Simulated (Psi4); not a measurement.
# UPBE0/cc-pVQZ-DK (sfX2C, sweep point 3) run of SiH (SMILES [SiH])

What is the vertical doublet–quartet gap of SiH at UPBE0/cc-pVQZ-DK (sfX2C, sweep point 3)? 

Program for the calculation: Psi4 1.11.

**What is known from experiment.**

Silylidyne, SiH: measured properties of the free radical

All values refer to the gas-phase diatomic molecule and, apart from the plasma measurement, describe its ground state. All are taken from reference works.

Electronic spectroscopy gives the rotational constant of the X ²Π state, B_e = 7.500 cm⁻¹ [5]. For ²⁸SiH this constant corresponds to the compiled bond lengths, which are 1.520 Å [2] and 1.521 Å [3].

For the vibration, molecular spectroscopy gives a harmonic wavenumber ω_e of 2045 cm⁻¹ for ²⁸SiH [4], while another compilation has 2041.8 cm⁻¹ [2]. Both are harmonic constants, so they compare directly with a calculated harmonic frequency and not with an anharmonic fundamental.

Laser-induced fluorescence detects the radical in silane or disilane plasmas, where it is excited from X ²Π to A ²Δ at 413 nm [6]. This corresponds to a photon energy of about 3.0 eV.

The compiled dissociation energy D₀ is 3.06 eV [4]. It is counted from the lowest vibrational level, so a well depth calculated without zero-point energy should be larger by roughly 0.13 eV, which far exceeds the last digit quoted.

Compiled thermochemical data give an enthalpy of formation from the elements of 376.6 ± 8.4 kJ/mol at 298 K [1]. That uncertainty, nearly 0.1 eV, limits how closely the value can test a calculated energy.

Sources

[1] a printed reference work, on enthalpies of formation of free radicals
[2] a printed reference work, on ab initio calculations of small molecule properties
[3] a printed reference work, on bond force constants and lengths of diatomic molecules
[4] a printed reference work, on spectroscopic constants of diatomic molecules
[5] a printed reference work, on spectroscopic constants of diatomic molecules
[6] a printed reference work, on laser-induced fluorescence detection of plasma species

The runs below aren't set against these values.

## 1. The system as given

SiH has 2 atoms, charge 0, and is taken as a doublet. As SMILES, `[SiH]`. The shape is that of a PBE0-D4/def2-TZVP optimisation.

Bond lengths: Si1–H2 1.532 Å.

## 2. A single-point energy at UPBE0/cc-pVQZ-DK (sfX2C, sweep point 3)

File hsi.dat:

```
memory 1600 MB

molecule geom {
  0 2
  Si     0.00000000     0.00000000    -0.01432412
  H      0.00000000     0.00000000     2.88020718
  units au
  symmetry c1
}

set basis cc-pVQZ-DK
set reference uks
set puream true
set scf_type pk
set dft_radial_points 99
set dft_spherical_points 590
set maxiter 100
set relativistic x2c

E, wfn = energy("pbe0", return_wfn=True)
```

On the command line:

```sh
$ psi4 -n 1 hsi.dat hsi.out
```

hsi.out:

```text
[...]
  Running in c1 symmetry.
[...]
  Nuclear repulsion =    4.836707068947569
[...]
  Multiplicity = 2
[...]
  Nalpha       = 8
  Nbeta        = 7
[...]
    Number of basis functions: 89
[...]
    WARNING: The X2C and Dirac Hamiltonians have substatially different eigenvalues!
             This is probably caused by the recontraction of the basis set.
[...]
   @UKS iter   1:  -290.46210660592999   -3.80009e-01   2.06658e-03 ADIIS/DIIS
[...]
   @UKS iter   7:  -290.47963486513879   -5.93021e-08   5.85404e-07 DIIS
[...]
   @S^2 Observed:                7.574361143E-01
[...]
    Orbital Energies [Eh]
    ---------------------
    Alpha Occupied:
       1A    -66.467683     2A     -5.393397     3A     -3.706562
       4A     -3.703535     5A     -3.696549     6A     -0.505094
       7A     -0.289915     8A     -0.203331
    Alpha Virtual:
       9A     -0.120218    10A      0.040908    11A      0.095515
      12A      0.129856    13A      0.132128    14A      0.137432
      15A      0.149073    16A      0.154773    17A      0.157124
      18A      0.160023    19A      0.256329    20A      0.382557
      21A      0.559347    22A      0.560978    23A      0.624470
      24A      0.628794    25A      0.630149    26A      0.631074
[...]
  @UKS Final Energy:  -290.47963486513879
   => Energetics <=
    Nuclear Repulsion Energy =              4.8367070689475691
    One-Electron Energy =                -411.6634631412346153
    Two-Electron Energy =                 132.2957295905998762
    DFT Exchange-Correlation Energy =     -15.9486083834516208
    Empirical Dispersion Energy =           0.0000000000000000
    VV10 Nonlocal Energy =                  0.0000000000000000
    Total Energy =                       -290.4796348651387916
[...]
 Multipole Moments:
 ------------------------------------------------------------------------------------
     Multipole            Electronic (a.u.)      Nuclear  (a.u.)        Total (a.u.)
 ------------------------------------------------------------------------------------
 L = 1.  Multiply by 2.5417464519 to convert [e a0] to [Debye]
 Dipole X            :          0.0000000            0.0000000            0.0000000
 Dipole Y            :          0.0000000            0.0000000            0.0000000
 Dipole Z            :         -1.3340282            1.3848507            0.0508225
 Magnitude           :                                                    0.0508225
[...]
```

Wall time 11 s (1 thread of Intel Xeon at 2.70GHz, shared host); peak memory 0.83 GiB.

## 3. The quartet at the same level

File hsi.in:

```
memory 1600 mb

molecule molecule1 {
  0 4
  Si     0.00000000     0.00000000    -0.01432412
  H      0.00000000     0.00000000     2.88020718
  units bohr
  symmetry c1
}

set basis cc-pVQZ-DK
set reference uks
set puream true
set scf_type pk
set dft_radial_points 99
set dft_spherical_points 590
set maxiter 100
set relativistic x2c

result, w = energy('pbe0', return_wfn=True)
print_variables()
```

On the command line:

```sh
$ psi4 hsi.in hsi.out -n 1
```

hsi.out:

```text
[...]
  Running in c1 symmetry.
[...]
  Nuclear repulsion =    4.836707068947569
[...]
  Multiplicity = 4
[...]
  Nalpha       = 9
  Nbeta        = 6
[...]
    Number of basis functions: 89
[...]
    WARNING: The X2C and Dirac Hamiltonians have substatially different eigenvalues!
             This is probably caused by the recontraction of the basis set.
[...]
   @UKS iter   1:  -290.40457850508676   -3.22481e-01   2.08119e-03 ADIIS/DIIS
[...]
   @UKS iter   7:  -290.42112542584061   -3.17157e-08   3.91166e-07 DIIS
[...]
   @S^2 Observed:                3.751524071E+00
[...]
    Orbital Energies [Eh]
    ---------------------
    Alpha Occupied:
       1A    -66.472367     2A     -5.400661     3A     -3.711101
       4A     -3.711101     5A     -3.710060     6A     -0.544664
       7A     -0.351533     8A     -0.217642     9A     -0.217642
    Alpha Virtual:
      10A      0.008821    11A      0.087082    12A      0.109309
      13A      0.123002    14A      0.123002    15A      0.132034
      16A      0.132034    17A      0.143511    18A      0.143511
      19A      0.236442    20A      0.356140    21A      0.534526
      22A      0.534526    23A      0.605437    24A      0.615023
      25A      0.615023    26A      0.620886    27A      0.620886
[...]
  @UKS Final Energy:  -290.42112542584061
   => Energetics <=
    Nuclear Repulsion Energy =              4.8367070689475691
    One-Electron Energy =                -411.4906691843237354
    Two-Electron Energy =                 132.1858634123008187
    DFT Exchange-Correlation Energy =     -15.9530267227652747
    Empirical Dispersion Energy =           0.0000000000000000
    VV10 Nonlocal Energy =                  0.0000000000000000
    Total Energy =                       -290.4211254258406143
[...]
 Multipole Moments:
 ------------------------------------------------------------------------------------
     Multipole            Electronic (a.u.)      Nuclear  (a.u.)        Total (a.u.)
 ------------------------------------------------------------------------------------
 L = 1.  Multiply by 2.5417464519 to convert [e a0] to [Debye]
 Dipole X            :         -0.0000000            0.0000000           -0.0000000
 Dipole Y            :         -0.0000000            0.0000000           -0.0000000
 Dipole Z            :         -1.3767147            1.3848507            0.0081360
 Magnitude           :                                                    0.0081360
[...]
```

Run time: 9.9 s. Hardware: 1 thread of Intel Xeon at 2.70GHz, shared host; peak memory 0.83 GiB.

## 4. Summary of results

Level: UPBE0/cc-pVQZ-DK (sfX2C, sweep point 3).

```
                                        quantity          value
                           doublet: total energy  -290.47963 Eh
                          doublet: dipole moment         0.13 D
     doublet: HOMO energy (highest over α and β)       -5.53 eV
      doublet: LUMO energy (lowest over α and β)       -3.27 eV
                                   doublet: ⟨S²⟩          0.757
                           quartet: total energy  -290.42113 Eh
                          quartet: dipole moment         0.02 D
     quartet: HOMO energy (highest over α and β)       -5.92 eV
      quartet: LUMO energy (lowest over α and β)       -4.79 eV
                                   quartet: ⟨S²⟩          3.752
vertical energy of the quartet above the doublet       1.592 eV
```

In words: At this shape the quartet lies 1.59 eV (154 kJ/mol) above the doublet.
